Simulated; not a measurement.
**CaO (rocksalt): from the first guess to the electronic structure**

What volume does CaO (rocksalt) take, and is it a metal or an insulator at this level? The pressure is brought towards zero step by step, and the electronic structure follows.

Program: an electronic-structure code. Level of theory: DFT r²SCAN, scalar-relativistic, plane waves, PAW (the target; the first runs use scalar-relativistic PBE). These are calculated values, not measurements.

1 further run of the same task is left out (set aside as unsound or not needed).

**What was measured.**

A printed reference work, textbook reports, for a bulk crystal of CaO: lattice constant a 4.8105 Å.

The runs below are set against these values where they give the same quantity.

## (1) The system as given

Symmetry: Fm-3m, No. 225, cubic system. Conventional cell: a = 4.914 Å, b = 4.914 Å, c = 4.914 Å, α = 90.00°, β = 90.00°, γ = 90.00°. Around Ca (site symmetry m-3m) lie 6 O at 2.46 Å. O (site symmetry m-3m) has 6 Ca at 2.46 Å as nearest neighbours.

Structure file:

```xyz
2
Lattice="0.0000 2.4571 2.4571 2.4571 0.0000 2.4571 2.4571 2.4571 0.0000" Properties=species:S:1:pos:R:3 pbc="T T T"
Ca    2.4571    2.4571    2.4571
O     0.0000    0.0000    0.0000
```

## (2) The first run (PBE, 8×8×8 mesh)

Contents of input.yaml:

```yaml
crystal:
  lattice:
    - [0.0, 2.4571348868, 2.4571348868]
    - [2.4571348868, 0.0, 2.4571348868]
    - [2.4571348868, 2.4571348868, 0.0]
  atoms:
    - { symbol: Ca, position: [0.5, 0.5, 0.5] }
    - { symbol: O, position: [0.0, 0.0, 0.0] }
basis:
  ecutwfc: 420
  ecutrho_ratio: 4
kpoints:
  mp_grid: { grid: [8, 8, 8] }
hamiltonian:
  xc: pbe
scf:
  occupations: { method: gaussian, width: 0.05 }
output:
  forces: true
  stress: true
  eigenvalues: true
```

Command:

```bash
$ dft run input.yaml --threads 2 --pin off --max-ram 2662MiB --backend cpu --events-out ev --progress --plain --runs-dir out
```

Standard output:

```text
Warning: RAYON_NUM_THREADS=2 ignored (pool sized by the plan → 2); use --threads N
Engine: dft, aarch64-unknown-linux-gnu
Pseudopotentials: kind: paw
Pseudopotential: Ca, paw, valence charge 10, recommended cutoff 420 eV (normal), Ca.paw
Pseudopotential: O, paw, valence charge 6, recommended cutoff 420 eV (normal), O.paw
Functional definition: PBE
  parameter kappa = 0.804
  parameter beta = 0.06672455060314922
  exchange = pbe_x(kappa = kappa, mu = beta*pi^2/3)
  correlation = pbe_c(beta = beta)
Crystal: 2 atoms, lattice volume = 29.670 Å³
Basis set: ecut = 420 eV, 561 PW (Γ), exchange–correlation on 48×48×48 points (8 copies of the dense FFT grid, shifted against one another)
Bands: 12, of which v1, the nominal top of the filled ones, is band 8 counted from 1 (7 counted from 0)
Symmetry: 48 space group operations
Space group: Fm-3m (ITA 225), of the structure as read, at distance tolerance 3.1e-5 Å
k-points: 29 of 512
Non-local potential: Ca, projectors of the file, l = 0: 3, l = 1: 2, l = 2: 2
Non-local potential: O, projectors of the file, l = 0: 2, l = 1: 2, l = 2: 1
PAW form: soft (Blöchl's): semilocal exchange-correlation on the pseudo side does not see the compensation charge
PAW one-centre angular grid: Ca, 110 points (default); XC on 64 Gauss nodes
PAW one-centre angular grid: O, 110 points (default); XC on 64 Gauss nodes
Initial density: superposition of atomic densities (neutral atoms: chi_scale 0, normalization atom), corrected by the library's trained network
Initial wavefunctions: pseudopotential atomic-orbital guess
Functional: x = pbe(κ = 0.804, μ = 0.2195149727645171), c = pbe(β = 0.06672455060314922)
SCF iter   1: F=—  HF=-2387.699450 eV  |F-HF|=—  |Δ(HF+E_count)|=         —  Δρ=1.66e-3  dr2=8.05e-4  ethr=1.77e-3  ⟨swp⟩=6.7  Hψ=2372  notcnv=0
preconditioner: auto → none  [insulator: Δε(μ)=3.660 eV  Ē_g=17.855 eV  σ=0.050 eV  W_gap=1.00  n_scr=8 (ndim 8)  ℏωp=25.5 eV  f_vac=0.000  D(μ)=0.00/eV (n_scr^D=0)  ε∞_Penn≈3.0]
SCF iter   2: F=—  HF=-2387.699968 eV  |F-HF|=—  |Δ(HF+E_count)|=   5.17e-4  Δρ=3.23e-3  dr2=3.02e-3  ethr=5.03e-6  ⟨swp⟩=2.7  Hψ=783  notcnv=0
SCF iter   3: F=—  HF=-2387.699377 eV  |F-HF|=—  |Δ(HF+E_count)|=   5.91e-4  Δρ=1.04e-3  dr2=3.38e-4  ethr=5.03e-6  ⟨swp⟩=2.0  Hψ=452  notcnv=0
SCF iter   4: F=—  HF=-2387.699343 eV  |F-HF|=—  |Δ(HF+E_count)|=   3.42e-5  Δρ=1.23e-4  dr2=5.19e-6  ethr=2.12e-6  ⟨swp⟩=2.0  Hψ=433  notcnv=0
SCF iter   5: F=—  HF=-2387.699382 eV  |F-HF|=—  |Δ(HF+E_count)|=   3.92e-5  Δρ=1.60e-5  dr2=9.34e-8  ethr=3.24e-8  ⟨swp⟩=2.0  Hψ=435  notcnv=0
SCF iter   6: F=-2387.699382 eV  HF=-2387.699382 eV  |F-HF|=9.90e-9  |Δ(HF+E_count)|=   1.91e-8  Δρ=6.12e-6  dr2=1.17e-8  ethr=5.84e-10  ⟨swp⟩=2.2  Hψ=1234  notcnv=0
SCF 1 converged in 6 iterations: F = -2387.699382 eV  dr2 = 1.17e-8
SCF converged after 6 iterations
Free energy (F): -2387.699382 eV
Harris-Foulkes:  -2387.699382 eV  (|F-HF|=9.90e-9)
Internal energy: -2387.699382 eV  (E = F + TS)
E sigma→0 (E₀):  -2387.699382 eV
Fermi energy:    8.815857 eV
--- Per-component energies (eV) ---
  E_band       = -113.992940
  E_kinetic    = 453.967485
  E_local      = -926.190984  (includes V_loc(G=0)·N_el)
  E_nonlocal   = 111.256005
  E_hartree    = 307.130511
  E_xc         = -212.684770
  E_vxc        = -267.514168  (∫ρ·V_xc dr)
  E_paw        = -1016.052996  (= ΣΔE_a)
  E_vpaw       = -99.772574  (= ΣTr[D̂ρ^β])
  E_aug_tail   = 0.002415  (compensation charges beyond the density's cutoff)
  E_ewald      = -1105.127048
  E_smearing   = -0.000000  (= −TS)
  E_closure    = 0.000000  (closes the sum)
  Σ components = -2387.699382   (vs F -2387.699382, Δ=0.00e0)
--- Forces (eV/Å), atoms counted from 1 ---
  atom   1  Ca     0.00000000     0.00000000     0.00000000
  atom   2  O     -0.00000000     0.00000000    -0.00000000
  max |Σ_I F_I| component: 3.47e-29 eV/Å
--- Stress (GPa, compression-positive) ---
       -4.844534       0.000000       0.000000
       -0.000000      -4.844534       0.000000
        0.000000       0.000000      -4.844534
  P = ⅓ Tr σ = -4.8445 GPa (-48.445 kbar)
--- Band table (eV; the first three rows and the last of 29) ---
  k-point 0: bands = ["-30.9367", "-11.7429", "-11.7429", "-11.7429", "-8.4066", "6.9859", "6.9859", "6.9859", "11.1936", "13.0506", "13.0506", "13.0506"]
  k-point 1: bands = ["-30.9257", "-11.8920", "-11.7495", "-11.7495", "-8.2452", "6.4733", "6.8006", "6.8006", "11.8643", "13.0055", "13.2919", "13.2919"]
  k-point 2: bands = ["-30.8991", "-12.2085", "-11.7655", "-11.7655", "-7.8977", "5.5340", "6.4010", "6.4010", "13.0208", "13.3112", "13.9234", "13.9234"]
  k-point 28: bands = ["-30.8377", "-12.0721", "-12.0721", "-12.0555", "-7.8962", "5.8064", "5.9379", "5.9379", "13.0970", "13.0970", "14.9208", "16.0773"]
```

Run time: 0.88 s. Hardware: 2 threads of Arm Neoverse V1, shared host; peak memory 0.26 GiB.

In short: volume 14.835 Å³/atom, pressure -4.84 GPa, gap on the mesh 3.66 eV.

## (3) Volume 14.356 Å³/atom (PBE, 8×8×8 mesh)

input.yaml: that of step 2 with these lines changed.

```diff
@@ -2,5 +2,5 @@
   lattice:
-    - [0.0, 2.4571348868, 2.4571348868]
-    - [2.4571348868, 0.0, 2.4571348868]
-    - [2.4571348868, 2.4571348868, 0.0]
+    - [0.0, 2.4303922768, 2.4303922768]
+    - [2.4303922768, 0.0, 2.4303922768]
+    - [2.4303922768, 2.4303922768, 0.0]
   atoms:
```

Command:

```bash
$ dft run input.yaml --threads 2 --pin off --max-ram 2662MiB --backend cpu --events-out ev --progress --plain --runs-dir out
```

Standard output:

```text
Warning: RAYON_NUM_THREADS=2 ignored (pool sized by the plan → 2); use --threads N
[... 9 set-up lines as earlier in the session ...]
Crystal: 2 atoms, lattice volume = 28.712 Å³
Basis set: ecut = 420 eV, 537 PW (Γ), exchange–correlation on 48×48×48 points (8 copies of the dense FFT grid, shifted against one another)
Bands: 12, of which v1, the nominal top of the filled ones, is band 8 counted from 1 (7 counted from 0)
[... 2 set-up lines as earlier in the session ...]
k-points: 29 of 512
[... 8 set-up lines as earlier in the session ...]
SCF iter   1: F=—  HF=-2387.719686 eV  |F-HF|=—  |Δ(HF+E_count)|=         —  Δρ=1.42e-3  dr2=5.23e-4  ethr=1.77e-3  ⟨swp⟩=7.0  Hψ=2389  notcnv=0
preconditioner: auto → none  [insulator: Δε(μ)=3.660 eV  Ē_g=17.981 eV  σ=0.050 eV  W_gap=1.00  n_scr=8 (ndim 8)  ℏωp=25.9 eV  f_vac=0.000  D(μ)=0.00/eV (n_scr^D=0)  ε∞_Penn≈3.1]
SCF iter   2: F=—  HF=-2387.720027 eV  |F-HF|=—  |Δ(HF+E_count)|=   3.41e-4  Δρ=2.67e-3  dr2=1.96e-3  ethr=3.27e-6  ⟨swp⟩=2.1  Hψ=795  notcnv=0
SCF iter   3: F=—  HF=-2387.719649 eV  |F-HF|=—  |Δ(HF+E_count)|=   3.77e-4  Δρ=8.86e-4  dr2=2.34e-4  ethr=3.27e-6  ⟨swp⟩=2.0  Hψ=454  notcnv=0
SCF iter   4: F=—  HF=-2387.719638 eV  |F-HF|=—  |Δ(HF+E_count)|=   1.13e-5  Δρ=5.24e-5  dr2=4.46e-7  ethr=1.46e-6  ⟨swp⟩=2.0  Hψ=435  notcnv=0
SCF iter   5: F=—  HF=-2387.719669 eV  |F-HF|=—  |Δ(HF+E_count)|=   3.05e-5  Δρ=7.34e-5  dr2=1.73e-6  ethr=2.79e-9  ⟨swp⟩=2.0  Hψ=551  notcnv=0
SCF iter   6: F=—  HF=-2387.719668 eV  |F-HF|=—  |Δ(HF+E_count)|=   3.39e-7  Δρ=2.92e-5  dr2=2.62e-7  ethr=2.79e-9  ⟨swp⟩=2.0  Hψ=435  notcnv=0
SCF iter   7: F=-2387.719668 eV  HF=-2387.719668 eV  |F-HF|=3.59e-8  |Δ(HF+E_count)|=   5.06e-8  Δρ=1.17e-5  dr2=4.13e-8  ethr=6.25e-10  ⟨swp⟩=4.0  Hψ=983  notcnv=0
SCF 1 converged in 7 iterations: F = -2387.719668 eV  dr2 = 4.13e-8
SCF converged after 7 iterations
Free energy (F): -2387.719668 eV
Harris-Foulkes:  -2387.719668 eV  (|F-HF|=3.59e-8)
Internal energy: -2387.719668 eV  (E = F + TS)
E sigma→0 (E₀):  -2387.719668 eV
Fermi energy:    9.158775 eV
--- Per-component energies (eV) ---
  E_band       = -107.632521
  E_kinetic    = 455.051973
  E_local      = -909.173848  (includes V_loc(G=0)·N_el)
  E_nonlocal   = 111.370580
  E_hartree    = 301.485155
  E_xc         = -212.992468
  E_vxc        = -267.938758  (∫ρ·V_xc dr)
  E_paw        = -1016.176256  (= ΣΔE_a)
  E_vpaw       = -99.911873  (= ΣTr[D̂ρ^β])
  E_aug_tail   = 0.002413  (compensation charges beyond the density's cutoff)
  E_ewald      = -1117.287217
  E_smearing   = -0.000000  (= −TS)
  E_closure    = 0.000000  (closes the sum)
  Σ components = -2387.719668   (vs F -2387.719668, Δ=0.00e0)
--- Forces (eV/Å), atoms counted from 1 ---
  atom   1  Ca     0.00000000     0.00000000     0.00000000
  atom   2  O     -0.00000000     0.00000000    -0.00000000
  max |Σ_I F_I| component: 3.49e-29 eV/Å
--- Stress (GPa, compression-positive) ---
       -1.878591       0.000000      -0.000000
        0.000000      -1.878591       0.000000
       -0.000000      -0.000000      -1.878591
  P = ⅓ Tr σ = -1.8786 GPa (-18.786 kbar)
--- Band table (eV; the first three rows and the last of 29) ---
  k-point 0: bands = ["-30.4520", "-11.2395", "-11.2395", "-11.2395", "-8.1244", "7.3288", "7.3288", "7.3288", "11.7890", "13.4803", "13.4803", "13.4803"]
  k-point 1: bands = ["-30.4392", "-11.4157", "-11.2467", "-11.2467", "-7.9370", "6.8069", "7.1325", "7.1325", "12.4655", "13.4368", "13.7320", "13.7320"]
  k-point 2: bands = ["-30.4083", "-11.7802", "-11.2641", "-11.2641", "-7.5438", "5.8406", "6.7101", "6.7101", "13.4818", "13.9128", "14.3915", "14.3915"]
  k-point 28: bands = ["-30.3371", "-11.6087", "-11.6087", "-11.6031", "-7.5631", "6.1022", "6.2759", "6.2759", "13.5447", "13.5447", "15.4862", "16.6412"]
```

Wall time 0.72 s (2 threads of Arm Neoverse V1, shared host); peak memory 0.26 GiB.

Read off: volume 14.356 Å³/atom, pressure -1.88 GPa, gap on the mesh 3.66 eV.

## (4) Next volume: 14.092 Å³/atom (PBE, 8×8×8 mesh)

input.yaml: that of step 3 with these lines changed.

```diff
@@ -2,5 +2,5 @@
   lattice:
-    - [0.0, 2.4303922768, 2.4303922768]
-    - [2.4303922768, 0.0, 2.4303922768]
-    - [2.4303922768, 2.4303922768, 0.0]
+    - [0.0, 2.4154219976, 2.4154219976]
+    - [2.4154219976, 0.0, 2.4154219976]
+    - [2.4154219976, 2.4154219976, 0.0]
   atoms:
```

Command:

```bash
$ dft run input.yaml --threads 2 --pin off --max-ram 2662MiB --backend cpu --events-out ev --progress --plain --runs-dir out
```

Standard output:

```text
Warning: RAYON_NUM_THREADS=2 ignored (pool sized by the plan → 2); use --threads N
[... 9 set-up lines as earlier in the session ...]
Crystal: 2 atoms, lattice volume = 28.184 Å³
Basis set: ecut = 420 eV, 537 PW (Γ), exchange–correlation on 48×48×48 points (8 copies of the dense FFT grid, shifted against one another)
Bands: 12, of which v1, the nominal top of the filled ones, is band 8 counted from 1 (7 counted from 0)
[... 1 set-up line as earlier in the session ...]
Space group: Fm-3m (ITA 225), of the structure as read, at distance tolerance 3.0e-5 Å
k-points: 29 of 512
[... 8 set-up lines as earlier in the session ...]
SCF iter   1: F=—  HF=-2387.722735 eV  |F-HF|=—  |Δ(HF+E_count)|=         —  Δρ=1.21e-3  dr2=3.50e-4  ethr=1.77e-3  ⟨swp⟩=7.2  Hψ=2424  notcnv=0
preconditioner: auto → none  [insulator: Δε(μ)=3.657 eV  Ē_g=18.053 eV  σ=0.050 eV  W_gap=1.00  n_scr=8 (ndim 8)  ℏωp=26.2 eV  f_vac=0.000  D(μ)=0.00/eV (n_scr^D=0)  ε∞_Penn≈3.1]
SCF iter   2: F=—  HF=-2387.722975 eV  |F-HF|=—  |Δ(HF+E_count)|=   2.40e-4  Δρ=2.24e-3  dr2=1.36e-3  ethr=2.19e-6  ⟨swp⟩=2.1  Hψ=796  notcnv=0
SCF iter   3: F=—  HF=-2387.722720 eV  |F-HF|=—  |Δ(HF+E_count)|=   2.54e-4  Δρ=7.68e-4  dr2=1.72e-4  ethr=2.19e-6  ⟨swp⟩=2.0  Hψ=453  notcnv=0
SCF iter   4: F=—  HF=-2387.722724 eV  |F-HF|=—  |Δ(HF+E_count)|=   3.29e-6  Δρ=1.25e-4  dr2=3.17e-6  ethr=1.07e-6  ⟨swp⟩=2.0  Hψ=435  notcnv=0
SCF iter   5: F=—  HF=-2387.722752 eV  |F-HF|=—  |Δ(HF+E_count)|=   2.80e-5  Δρ=1.06e-4  dr2=3.37e-6  ethr=1.98e-8  ⟨swp⟩=1.2  Hψ=371  notcnv=0
SCF iter   6: F=—  HF=-2387.722751 eV  |F-HF|=—  |Δ(HF+E_count)|=   6.13e-7  Δρ=5.20e-5  dr2=7.98e-7  ethr=1.98e-8  ⟨swp⟩=1.2  Hψ=354  notcnv=0
SCF iter   7: F=-2387.722751 eV  HF=-2387.722751 eV  |F-HF|=7.63e-8  |Δ(HF+E_count)|=   1.55e-7  Δρ=1.72e-5  dr2=8.83e-8  ethr=6.25e-10  ⟨swp⟩=3.0  Hψ=1163  notcnv=0
SCF 1 converged in 7 iterations: F = -2387.722751 eV  dr2 = 8.83e-8
SCF converged after 7 iterations
Free energy (F): -2387.722751 eV
Harris-Foulkes:  -2387.722751 eV  (|F-HF|=7.63e-8)
Internal energy: -2387.722751 eV  (E = F + TS)
E sigma→0 (E₀):  -2387.722751 eV
Fermi energy:    9.356559 eV
--- Per-component energies (eV) ---
  E_band       = -103.965667
  E_kinetic    = 455.690192
  E_local      = -899.532275  (includes V_loc(G=0)·N_el)
  E_nonlocal   = 111.439547
  E_hartree    = 298.309036
  E_xc         = -213.170816
  E_vxc        = -268.184919  (∫ρ·V_xc dr)
  E_paw        = -1016.248894  (= ΣΔE_a)
  E_vpaw       = -99.993916  (= ΣTr[D̂ρ^β])
  E_aug_tail   = 0.002388  (compensation charges beyond the density's cutoff)
  E_ewald      = -1124.211929
  E_smearing   = -0.000000  (= −TS)
  E_closure    = 0.000000  (closes the sum)
  Σ components = -2387.722751   (vs F -2387.722751, Δ=0.00e0)
--- Forces (eV/Å), atoms counted from 1 ---
  atom   1  Ca     0.00000000    -0.00000000    -0.00000000
  atom   2  O     -0.00000000     0.00000000    -0.00000000
  max |Σ_I F_I| component: 2.38e-29 eV/Å
--- Stress (GPa, compression-positive) ---
       -0.002022       0.000000       0.000000
        0.000000      -0.002022       0.000000
       -0.000000      -0.000000      -0.002022
  P = ⅓ Tr σ = -0.0020 GPa (-0.020 kbar)
--- Band table (eV; the first three rows and the last of 29) ---
  k-point 0: bands = ["-30.1744", "-10.9502", "-10.9502", "-10.9502", "-7.9601", "7.5275", "7.5275", "7.5275", "12.1352", "13.7271", "13.7271", "13.7271"]
  k-point 1: bands = ["-30.1606", "-11.1439", "-10.9578", "-10.9578", "-7.7560", "7.0007", "7.3249", "7.3249", "12.8149", "13.6849", "13.9847", "13.9847"]
  k-point 2: bands = ["-30.1270", "-11.5381", "-10.9759", "-10.9759", "-7.3349", "6.0189", "6.8894", "6.8894", "13.7421", "14.2671", "14.6605", "14.6605"]
  k-point 28: bands = ["-30.0495", "-11.3462", "-11.3439", "-11.3439", "-7.3675", "6.2739", "6.4738", "6.4738", "13.8023", "13.8023", "15.8128", "16.9659"]
```

Wall time 0.81 s (2 threads of Arm Neoverse V1, shared host); peak memory 0.26 GiB.

Result: volume 14.092 Å³/atom, pressure 0.00 GPa, gap on the mesh 3.66 eV.

## (5) First run at r²SCAN

input.yaml: that of step 4 with these lines changed.

```diff
@@ -9,3 +9,3 @@
 basis:
-  ecutwfc: 420
+  ecutwfc: 500
   ecutrho_ratio: 4
@@ -14,3 +14,3 @@
 hamiltonian:
-  xc: pbe
+  xc: r2scan
 scf:
```

Command:

```bash
$ dft run input.yaml --threads 2 --pin off --max-ram 2662MiB --backend cpu --events-out ev --progress --plain --runs-dir out
```

Standard output (excerpt; [...] marks lines left out):

```text
Warning: RAYON_NUM_THREADS=2 ignored (pool sized by the plan → 2); use --threads N
[...]
[... 1 set-up line as earlier in the session ...]
Pseudopotential: Ca, paw, valence charge 10, recommended cutoff 500 eV (meta_gga), Ca.paw
Pseudopotential: O, paw, valence charge 6, recommended cutoff 500 eV (meta_gga), O.paw
Functional definition: r2SCAN
[...]
Crystal: 2 atoms, lattice volume = 28.184 Å³
Basis set: ecut = 500 eV, 725 PW (Γ), exchange–correlation on 100×100×100 points (64 copies of the dense FFT grid, shifted against one another)
Bands: 12, of which v1, the nominal top of the filled ones, is band 8 counted from 1 (7 counted from 0)
[... 2 set-up lines as earlier in the session ...]
k-points: 29 of 512
[...]
SCF iter   1: F=—  HF=-2394.018362 eV  |F-HF|=—  |Δ(HF+E_count)|=         —  Δρ=1.10e-2  dr2=4.26e-2  dr2_τ=5.91e-2  ethr=1.77e-3  ⟨swp⟩=7.2  Hψ=2492  notcnv=0
[...]
SCF iter   6: F=-2394.089320 eV  HF=-2394.089320 eV  |F-HF|=5.75e-9  |Δ(HF+E_count)|=   4.21e-7  Δρ=1.01e-5  dr2=9.14e-9  dr2_τ=2.65e-9  ethr=6.25e-10  ⟨swp⟩=5.0  Hψ=1727  notcnv=0
[...]
SCF converged after 6 iterations
Free energy (F): -2394.089320 eV
[...]
E sigma→0 (E₀):  -2394.089320 eV
Fermi energy:    9.287805 eV
[...]
--- Forces (eV/Å), atoms counted from 1 ---
  atom   1  Ca     0.00000000    -0.00000000     0.00000000
  atom   2  O     -0.00000000     0.00000000    -0.00000000
[...]
--- Stress (GPa, compression-positive) ---
       -2.499719       0.000000       0.000000
        0.000000      -2.499719      -0.000000
       -0.000000      -0.000000      -2.499719
  P = ⅓ Tr σ = -2.4997 GPa (-24.997 kbar)
--- Band table (eV; the first three rows and the last of 29) ---
  k-point 0: bands = ["-31.9364", "-11.8380", "-11.8380", "-11.8380", "-9.2529", "7.1863", "7.1863", "7.1863", "12.4926", "13.9990", "13.9990", "13.9990"]
[...]
```

Run time: 2.4 s. Hardware: 2 threads of Arm Neoverse V1, shared host; peak memory 0.33 GiB.

In short: volume 14.092 Å³/atom, pressure -2.50 GPa, mesh gap 4.20 eV.

## (6) Next volume: 13.857 Å³/atom

input.yaml: that of step 5 with these lines changed.

```diff
@@ -2,5 +2,5 @@
   lattice:
-    - [0.0, 2.4154219976, 2.4154219976]
-    - [2.4154219976, 0.0, 2.4154219976]
-    - [2.4154219976, 2.4154219976, 0.0]
+    - [0.0, 2.4019292621, 2.4019292621]
+    - [2.4019292621, 0.0, 2.4019292621]
+    - [2.4019292621, 2.4019292621, 0.0]
   atoms:
```

Command:

```bash
$ dft run input.yaml --threads 2 --pin off --max-ram 2662MiB --backend cpu --events-out ev --progress --plain --runs-dir out
```

Standard output (excerpt; [...] marks lines left out):

```text
Warning: RAYON_NUM_THREADS=2 ignored (pool sized by the plan → 2); use --threads N
[...]
[... 4 set-up lines as earlier in the session ...]
[...]
Crystal: 2 atoms, lattice volume = 27.715 Å³
Basis set: ecut = 500 eV, 725 PW (Γ), exchange–correlation on 100×100×100 points (64 copies of the dense FFT grid, shifted against one another)
Bands: 12, of which v1, the nominal top of the filled ones, is band 8 counted from 1 (7 counted from 0)
[... 2 set-up lines as earlier in the session ...]
k-points: 29 of 512
[...]
SCF iter   1: F=—  HF=-2394.020628 eV  |F-HF|=—  |Δ(HF+E_count)|=         —  Δρ=1.10e-2  dr2=4.10e-2  dr2_τ=6.09e-2  ethr=1.77e-3  ⟨swp⟩=7.2  Hψ=2484  notcnv=0
[...]
SCF iter   6: F=-2394.093979 eV  HF=-2394.093979 eV  |F-HF|=4.17e-9  |Δ(HF+E_count)|=   4.14e-7  Δρ=8.71e-6  dr2=8.00e-9  dr2_τ=2.08e-9  ethr=6.25e-10  ⟨swp⟩=5.1  Hψ=1722  notcnv=0
[...]
SCF converged after 6 iterations
Free energy (F): -2394.093979 eV
[...]
E sigma→0 (E₀):  -2394.093979 eV
Fermi energy:    9.468999 eV
[...]
--- Forces (eV/Å), atoms counted from 1 ---
  atom   1  Ca     0.00000000    -0.00000000     0.00000000
  atom   2  O     -0.00000000     0.00000000    -0.00000000
[...]
--- Stress (GPa, compression-positive) ---
       -0.651448      -0.000000      -0.000000
       -0.000000      -0.651448       0.000000
        0.000000      -0.000000      -0.651448
  P = ⅓ Tr σ = -0.6514 GPa (-6.514 kbar)
--- Band table (eV; the first three rows and the last of 29) ---
  k-point 0: bands = ["-31.6813", "-11.5716", "-11.5716", "-11.5716", "-9.1020", "7.3689", "7.3689", "7.3689", "12.8173", "14.2249", "14.2249", "14.2249"]
[...]
```

Wall time 2.1 s (2 threads of Arm Neoverse V1, shared host); peak memory 0.33 GiB.

This gives: volume 13.857 Å³/atom, pressure -0.65 GPa, gap on the mesh 4.20 eV.

## (7) Volume 13.780 Å³/atom

input.yaml: that of step 6 with these lines changed.

```diff
@@ -2,5 +2,5 @@
   lattice:
-    - [0.0, 2.4019292621, 2.4019292621]
-    - [2.4019292621, 0.0, 2.4019292621]
-    - [2.4019292621, 2.4019292621, 0.0]
+    - [0.0, 2.3974236343, 2.3974236343]
+    - [2.3974236343, 0.0, 2.3974236343]
+    - [2.3974236343, 2.3974236343, 0.0]
   atoms:
```

Command:

```bash
$ dft run input.yaml --threads 2 --pin off --max-ram 2662MiB --backend cpu --events-out ev --progress --plain --runs-dir out
```

Standard output (excerpt; [...] marks lines left out):

```text
Warning: RAYON_NUM_THREADS=2 ignored (pool sized by the plan → 2); use --threads N
[...]
[... 4 set-up lines as earlier in the session ...]
[...]
Crystal: 2 atoms, lattice volume = 27.559 Å³
Basis set: ecut = 500 eV, 725 PW (Γ), exchange–correlation on 100×100×100 points (64 copies of the dense FFT grid, shifted against one another)
Bands: 12, of which v1, the nominal top of the filled ones, is band 8 counted from 1 (7 counted from 0)
[... 2 set-up lines as earlier in the session ...]
k-points: 29 of 512
[...]
SCF iter   1: F=—  HF=-2394.020228 eV  |F-HF|=—  |Δ(HF+E_count)|=         —  Δρ=1.12e-2  dr2=4.26e-2  dr2_τ=6.22e-2  ethr=1.77e-3  ⟨swp⟩=6.9  Hψ=2468  notcnv=0
[...]
SCF iter   6: F=-2394.094303 eV  HF=-2394.094303 eV  |F-HF|=5.78e-10  |Δ(HF+E_count)|=   3.86e-7  Δρ=1.23e-5  dr2=1.36e-8  dr2_τ=3.63e-9  ethr=6.25e-10  ⟨swp⟩=5.1  Hψ=1723  notcnv=0
[...]
SCF converged after 6 iterations
Free energy (F): -2394.094303 eV
[...]
E sigma→0 (E₀):  -2394.094303 eV
Fermi energy:    9.530307 eV
[...]
--- Forces (eV/Å), atoms counted from 1 ---
  atom   1  Ca     0.00000000    -0.00000000     0.00000000
  atom   2  O     -0.00000000     0.00000000     0.00000000
[...]
--- Stress (GPa, compression-positive) ---
       -0.001471       0.000000       0.000000
       -0.000000      -0.001471       0.000000
       -0.000000      -0.000000      -0.001471
  P = ⅓ Tr σ = -0.0015 GPa (-0.015 kbar)
--- Band table (eV; the first three rows and the last of 29) ---
  k-point 0: bands = ["-31.5952", "-11.4816", "-11.4816", "-11.4816", "-9.0508", "7.4307", "7.4307", "7.4307", "12.9275", "14.3012", "14.3012", "14.3012"]
[...]
```

Run time: 1.6 s. Hardware: 2 threads of Arm Neoverse V1, shared host; peak memory 0.33 GiB.

Result: volume 13.780 Å³/atom, pressure 0.00 GPa, gap on the mesh 4.20 eV.

(Part 1 of 2 ends here.)
